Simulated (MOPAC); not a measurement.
# MNDO run of SnCl4 (tin tetrachloride), part 2 of 2

MOPAC 23.2.5. Earlier steps stand in the parts before.

## 3. The doublet cation: a single-point energy at MNDO

Contents of run.mop:

```
MNDO DOUBLET CHARGE=1 DISP 1SCF AUX(PRECISION=9) THREADS=1


Cl    -1.107866 +1    -0.151020 +1     1.994351 +1
Sn    -0.009766 +1     0.001982 +1    -0.002330 +1
Cl     1.885574 +1    -1.270024 +1     0.072357 +1
Cl    -1.366718 +1    -0.752365 +1    -1.677246 +1
Cl     0.549751 +1     2.180496 +1    -0.398557 +1
```

Command:

```bash
$ mopac run.mop
```

run.out:

```text
MOPAC v23.2.5
MNDO CALCULATION RESULTS

 *  MNDO       - The MNDO Hamiltonian to be used
 *  DOUBLET    - SPIN STATE DEFINED AS A DOUBLET
 *
 *
 *
 *                 CHARGE ON SYSTEM = +1
 *
 *
 *
 *  1SCF       - DO 1 SCF AND THEN STOP
 *  THREADS=1  - MULTI-THREADING NOT USED
 *  AUX        - OUTPUT AUXILIARY INFORMATION
 *  DISP       - PRINT DISPERSION AND HYDROGEN BOND ENERGIES
MNDO DOUBLET CHARGE=1 DISP 1SCF AUX(PRECISION=9) THREADS=1

   ATOM   CHEMICAL          X               Y               Z
  NUMBER   SYMBOL      (ANGSTROMS)     (ANGSTROMS)     (ANGSTROMS)

     1      Cl         -1.10786600  *  -0.15102000  *   1.99435100  *
     2      Sn         -0.00976600  *   0.00198200  *  -0.00233000  *
     3      Cl          1.88557400  *  -1.27002400  *   0.07235700  *
     4      Cl         -1.36671800  *  -0.75236500  *  -1.67724600  *
     5      Cl          0.54975100  *   2.18049600  *  -0.39855700  *

          CARTESIAN COORDINATES

    NO.       ATOM           X           Y           Z

     1        Cl         -1.1079     -0.1510      1.9944
     2        Sn         -0.0098      0.0020     -0.0023
     3        Cl          1.8856     -1.2700      0.0724
     4        Cl         -1.3667     -0.7524     -1.6772
     5        Cl          0.5498      2.1805     -0.3986

           Empirical Formula: Cl4 Sn  =     5 atoms

      MOLECULAR POINT GROUP   :   Td

 DOUBLET STATE CALCULATION

          UHF CALCULATION, NO. OF ALPHA ELECTRONS =   16
                           NO. OF BETA  ELECTRONS =   15

 -------------------------------------------------------------------------------
 MNDO DOUBLET CHARGE=1 DISP 1SCF AUX(PRECISION=9) THREADS=1

     1SCF WAS SPECIFIED, SO BFGS WAS NOT USED
     SCF FIELD WAS ACHIEVED

                              MNDO CALCULATION

          FINAL HEAT OF FORMATION =        191.82502 KCAL/MOL =     802.59587 KJ/MOL

          TOTAL ENERGY            =     -34697.72675 KCAL/MOL = ELECTRONIC ENERGY + CORE-CORE REPULSION
          ENERGY OF ATOMS         =      34889.55177 KCAL/MOL
                              SUM =        191.82502 KCAL/MOL
          DISPERSION ENERGY       =          0.00000 KCAL/MOL
                              SUM =        191.82502 KCAL/MOL = FINAL HEAT OF FORMATION

          TOTAL ENERGY            =      -1504.63584 EV
          ELECTRONIC ENERGY       =      -3239.90686 EV
          CORE-CORE REPULSION     =       1735.27102 EV
          COSMO AREA              =        157.19 SQUARE ANGSTROMS
          COSMO VOLUME            =        154.35 CUBIC ANGSTROMS

          IONIZATION POTENTIAL    =         17.829427 EV
          ALPHA SOMO LUMO (EV)    =        -17.832-10.225
          BETA  SOMO LUMO (EV)    =        -17.829-11.705
          NO. OF ALPHA ELECTRONS  =         16
          NO. OF BETA  ELECTRONS  =         15
          MOLECULAR WEIGHT        =        260.5020         POINT GROUP:  Td

          MOLECULAR DIMENSIONS (Angstroms)

            Atom       Atom       Distance
           Cl     5   Cl     3     3.72992
           Cl     1   Cl     4     3.72951
           Cl     4   Cl     5     2.63681

          SCF CALCULATIONS        =          1

          WALL-CLOCK TIME         =      0.016 SECONDS
          COMPUTATION TIME        =      0.013 SECONDS

   ATOM   CHEMICAL          X               Y               Z
  NUMBER   SYMBOL      (ANGSTROMS)     (ANGSTROMS)     (ANGSTROMS)

     1      Cl         -1.10786600  *  -0.15102000  *   1.99435100  *
     2      Sn         -0.00976600  *   0.00198200  *  -0.00233000  *
     3      Cl          1.88557400  *  -1.27002400  *   0.07235700  *
     4      Cl         -1.36671800  *  -0.75236500  *  -1.67724600  *
     5      Cl          0.54975100  *   2.18049600  *  -0.39855700  *

                             CARTESIAN COORDINATES

   1   Cl       -1.107866000    -0.151020000     1.994351000
   2   Sn       -0.009766000     0.001982000    -0.002330000
   3   Cl        1.885574000    -1.270024000     0.072357000
   4   Cl       -1.366718000    -0.752365000    -1.677246000
   5   Cl        0.549751000     2.180496000    -0.398557000

           Empirical Formula: Cl4 Sn  =     5 atoms

      MOLECULAR POINT GROUP   :   Td

          ALPHA EIGENVALUES
 -35.98249 -31.38891 -30.90961 -30.75833 -26.96072 -23.09539 -22.68521 -22.03249
 -20.50121 -20.18075 -18.42114 -18.08147 -18.00961 -17.98980 -17.88412 -17.83179
 -10.22464  -6.45904  -5.67032  -5.56453

           BETA EIGENVALUES
 -33.65717 -31.32678 -30.83066 -30.79362 -26.80311 -22.25354 -21.61839 -20.79212
 -19.96003 -18.27843 -18.09422 -18.04181 -17.99744 -17.83960 -17.82943 -11.70508
 -10.03817  -6.34979  -5.60787  -5.52476

              NET ATOMIC CHARGES AND DIPOLE CONTRIBUTIONS

  ATOM NO.   TYPE          CHARGE      No. of ELECS.   s-Pop       p-Pop
    1         Cl          -0.012680        7.0127     1.98792     5.02476
    2         Sn           0.635067        3.3649     1.42698     1.93796
    3         Cl           0.420696        6.5793     1.98807     4.59123
    4         Cl          -0.016613        7.0166     1.98786     5.02875
    5         Cl          -0.026470        7.0265     1.98771     5.03876
 DIPOLE           X         Y         Z       TOTAL
 POINT-CHG.     3.934    -2.777     0.213     4.820
 HYBRID         0.295    -0.217     0.015     0.367
 SUM            4.229    -2.995     0.228     5.187

          ATOMIC ORBITAL ELECTRON POPULATIONS

     Atom    s        px        py        pz
    1 Cl   1.98792   1.70107   1.96044   1.36324
    2 Sn   1.42698   0.57529   0.64818   0.71449
    3 Cl   1.98807   1.70605   1.85346   1.03172
    4 Cl   1.98786   1.59473   1.89717   1.53685
    5 Cl   1.98771   1.92326   1.17075   1.94474

                    (SZ)    =    0.500000
                    (S**2)  =    0.756352

          ATOMIC ORBITAL SPIN POPULATIONS

    Atom   Total    s     px     py     pz
         Atomic
    1 Cl  0.0443 -0.001  0.018 -0.001  0.028
    2 Sn -0.0429 -0.002 -0.015 -0.005 -0.021
    3 Cl  1.0080  0.001  0.028  0.022  0.956
    4 Cl  0.0237 -0.000  0.011  0.006  0.007
    5 Cl -0.0331  0.000 -0.001 -0.030 -0.003

 *                    *
 * JOB ENDED NORMALLY *
 *                    *

 TOTAL JOB TIME:             0.02 SECONDS

 == MOPAC DONE ==
```

Wall time 0.04 s (1 thread of Intel Xeon 6975P-C (Granite Rapids), shared host).

## 4. Outcome

The summary covers parts 1 to 2.

Level: MNDO.

| quantity | value |
| --- | --- |
| run 2, MNDO: heat of formation | -100.0 kcal/mol |
| doublet cation: total energy | -55.29435 Eh |
| doublet cation: HOMO energy (over α and β) | -17.83 eV |
| doublet cation: heat of formation | 191.8 kcal/mol |
| doublet cation: ⟨S²⟩ | 0.756 |
| vertical ionisation energy (to the doublet cation) | 12.656 eV |

What this shows: The vertical ionisation energy comes to 12.66 eV (292 kcal/mol).
